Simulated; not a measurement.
# SiH4 (SMILES [SiH4]) at revPBE/cc-pVTZ

What is the energy change on altering one bond length of SiH4 at revPBE/cc-pVTZ? 

The results are computed with an electronic-structure code.

34 further runs of the same task are left out: 34 set aside as unsound or not needed.

**What is known from experiment.**

All values here are for the gas-phase molecule and come from reference works, so they suit general comparison rather than fine tests. The Si–H bond length is given as 1.480 ± 0.005 Å [3], with 1.479 Å [1] and 1.481 Å [2] beside it.

The vibrational fundamentals include the symmetric stretch ν₁ (a₁) at 2187.0 cm⁻¹, the antisymmetric stretch ν₃ (t₂) at 2190.6 cm⁻¹ and the bend ν₄ (t₂) at 914.2 cm⁻¹ [7]. Anharmonicity puts the observed stretches roughly 80 cm⁻¹ below harmonic frequencies, far more than the gap between the two.

The standard enthalpy of formation of the gas is 34.3 kJ/mol [4]; another compilation gives 8.2 kcal/mol at 298.15 K [6], which is the same value within rounding. Relative to a static reaction energy from solid silicon and H₂, zero-point motion raises the enthalpy by about 20 kJ/mol, and thermal terms at room temperature lower it by about 10 kJ/mol.

The first ionisation energy is 11.00 ± 0.02 eV [10]. This corresponds to the adiabatic threshold; vertical ionisation lies more than 1 eV higher, because the cation distorts strongly from the tetrahedral shape.

For the Si 2p core level, Rydberg series limits in soft X-ray absorption lie at 107.2 eV (2p₃/₂) and 107.8 eV (2p₁/₂) [9]. The difference of 0.6 eV is the spin-orbit splitting. Photoelectron spectroscopy gives a Si 2p binding energy of 107.1 eV [12], slightly below both limits.

Gas-kinetic measurements give Arrhenius activation energies for hydrogen abstraction. For attack by CF₃ they are 4.9 kcal/mol with SiH₄ and 6.0 kcal/mol with SiD₄; for CH₃ they are 6.9 and 8.2 kcal/mol [8]. Deuteration thus raises the activation energy by 1.1 and 1.3 kcal/mol, in the direction expected from the lower zero-point energy of the Si–D bond. These are fitted rate parameters, not classical barrier heights.

The remaining values are less secure. The bend ν₂ (e) is listed at 974.6 cm⁻¹ [7], a little above the usual value of about 970 cm⁻¹. Stretching frequencies of 2180 cm⁻¹ (symmetric) and 2183 cm⁻¹ (antisymmetric) [1] are old and several cm⁻¹ too low. A formation enthalpy of 30.54 kJ/mol [5] is likewise an older figure, below the now usual 34 kJ/mol. The average dipole polarizability of 5.44 × 10⁻²⁴ cm³ [11] is unusually high, the usual value being about 4.8 × 10⁻²⁴ cm³.

Sources

[1] a printed reference work, on XH stretching frequencies of simple hydrides
[2] a printed reference work, on equilibrium geometries of small hydride molecules
[3] a printed reference work, on bond lengths and angles of inorganic molecules
[4] a printed reference work, on standard thermodynamic data of inorganic substances
[5] a printed reference work, on standard thermochemical data of inorganic and organic substances
[6] a printed reference work, on standard thermochemical properties of inorganic compounds
[7] a printed reference work, on vibrational frequencies of small polyatomic molecules
[8] a printed reference work, on gas-phase hydrogen abstraction by radicals from silanes
[9] a printed reference work, on synchrotron absorption and photoionization spectroscopy of molecules
[10] a printed reference work, on ionisation energies of gas-phase atoms and small molecules
[11] a printed reference work, on average electric dipole polarizabilities of molecules
[12] a printed reference work, on core-level binding energies from photoelectron spectroscopy

This is context; the session makes no direct comparison.

## 1. Starting point

SiH4 has 5 atoms, charge 0, and is taken as a singlet. As SMILES, `[SiH4]`. Geometry: relaxed at PBE0-D4/def2-TZVP.

Bond lengths: Si1–H2 1.485 Å, Si1–H3 1.485 Å, Si1–H4 1.485 Å, Si1–H5 1.485 Å. Angles: H2–Si1–H3 109.5°, H2–Si1–H4 109.5°, H2–Si1–H5 109.5°, H3–Si1–H4 109.5°, H3–Si1–H5 109.5°, H4–Si1–H5 109.5°.

## 2. A single-point energy at revPBE/cc-pVTZ

Contents of in.yaml:

```yaml
basis:
  gaussian:
    orbitals: cc-pVTZ
crystal:
  periodic: [false, false, false]
  atoms:
    - {symbol: Si, position_ang: [-0.000000, 0.000000, -0.000100]}
    - {symbol: H, position_ang: [0.967600, -0.688400, 0.890900]}
    - {symbol: H, position_ang: [-1.331000, 0.044900, 0.656000]}
    - {symbol: H, position_ang: [-0.105100, -0.740300, -1.282600]}
    - {symbol: H, position_ang: [0.468500, 1.383800, -0.264200]}
hamiltonian:
  xc: {name: revPBE}
accuracy: high
output: {orbitals: {seedname: orbitals}}
```

Started as:

```bash
$ dft run in.yaml --threads 1 --pin off --max-ram 3480MiB --events-out events.jsonl --progress --plain --runs-dir runs
```

Standard output:

```text
Warning: RAYON_NUM_THREADS=1 ignored (pool sized by the plan → 1); use --threads N
Functional definition: revPBE
  name "revPBE"
  parameter kappa = 1.245
  parameter beta = 0.06672455060314922
  exchange = pbe_x(kappa = kappa, mu = beta*pi^2/3)
  correlation = pbe_c(beta = beta)
1521 factors; integrals over basis functions are off by at most 3.1e-9 eV
mean field evaluation 1: about -7940.2616 eV, gradient 1.3e1 eV
mean field evaluation 2: about -7940.8454 eV, gradient 6.3e0 eV
mean field evaluation 4: about -7941.0108 eV, gradient 8.9e-2 eV
mean field evaluation 8: about -7941.0083 eV, gradient 1.7e-3 eV
mean field evaluation 16: about -7941.0083 eV, gradient 9.1e-9 eV
mean field -7941.00827160 eV, -291.8266713727 hartree, gradient 9.1e-9 eV, S^2 0.000000; 0 other end points of the search recorded, 0 dependent functions left out
reference -7941.00827566 eV, -291.8266715219 hartree; 9, 9 occupied and 81, 81 virtual orbitals, 1521 factors
Total energy: -7941.00827566 eV, -291.8266715219 hartree
```

Wall time 3.3 s (1 thread of Arm Neoverse V1, shared host); peak memory 0.17 GiB.

## 3. The distorted shape at the same level

Contents of molecule.yaml:

```yaml
crystal:
  periodic: [false, false, false]
  atoms:
    - {symbol: Si, position_ang: [-0.374786, -1.106999, 0.211172]}
    - {symbol: H, position_ang: [0.592814, -1.795399, 1.102172]}
    - {symbol: H, position_ang: [-1.705786, -1.062099, 0.867272]}
    - {symbol: H, position_ang: [-0.479886, -1.847299, -1.071328]}
    - {symbol: H, position_ang: [0.468500, 1.383800, -0.264200]}
basis:
  gaussian:
    orbitals: cc-pVTZ
total_charge: 0
hamiltonian:
  xc: {name: revPBE}
accuracy: high
output: {orbitals: {seedname: orbitals}}
```

Started as:

```bash
$ dft run molecule.yaml --threads 1 --pin off --max-ram 3480MiB --events-out events.jsonl --progress --plain --runs-dir runs
```

Standard output (excerpt; [...] marks lines left out):

```text
Warning: RAYON_NUM_THREADS=1 ignored (pool sized by the plan → 1); use --threads N
[... 6 set-up lines as earlier in the session ...]
1469 factors; integrals over basis functions are off by at most 3.8e-9 eV
mean field evaluation 1: about -7937.4161 eV, gradient 1.2e1 eV
mean field evaluation 2: about -7937.8230 eV, gradient 6.5e0 eV
mean field evaluation 4: about -7937.9799 eV, gradient 2.1e0 eV
mean field evaluation 8: about -7938.0039 eV, gradient 2.1e-2 eV
mean field evaluation 16: about -7938.0039 eV, gradient 2.8e-6 eV
mean field -7938.00394241 eV, -291.7162643111 hartree, gradient 8.3e-8 eV, S^2 0.000000; 0 other end points of the search recorded, 0 dependent functions left out
reference -7938.00394664 eV, -291.7162644667 hartree; 9, 9 occupied and 81, 81 virtual orbitals, 1469 factors
Total energy: -7938.00394664 eV, -291.7162644667 hartree
```

It took 2.9 s on 1 thread of Arm Neoverse V1, shared host; peak memory 0.16 GiB.

## 4. Outcome

At revPBE/cc-pVTZ:

```
                                                          quantity          value
                                         first shape: total energy  -291.82667 Eh
                                          first shape: HOMO energy       -8.50 eV
                                          first shape: LUMO energy        0.39 eV
                                        first shape: HOMO–LUMO gap        8.89 eV
                                     distorted shape: total energy  -291.71626 Eh
                                      distorted shape: HOMO energy       -6.37 eV
                                      distorted shape: LUMO energy       -3.60 eV
                                    distorted shape: HOMO–LUMO gap        2.77 eV
energy change with the Si1–H5 bond stretched from 1.485 to 2.672 Å       3.004 eV
```

What this shows: One bond (distorted shape) is far stretched, which a spin-restricted single reference describes badly; a broken-symmetry solution may lie lower. With the Si1–H5 bond stretched from 1.485 to 2.672 Å the energy rises by 3.00 eV (290 kJ/mol). The first shape isn't relaxed at this level, so the change isn't measured from a minimum. A restricted reference can't describe the breaking bond well at this length.
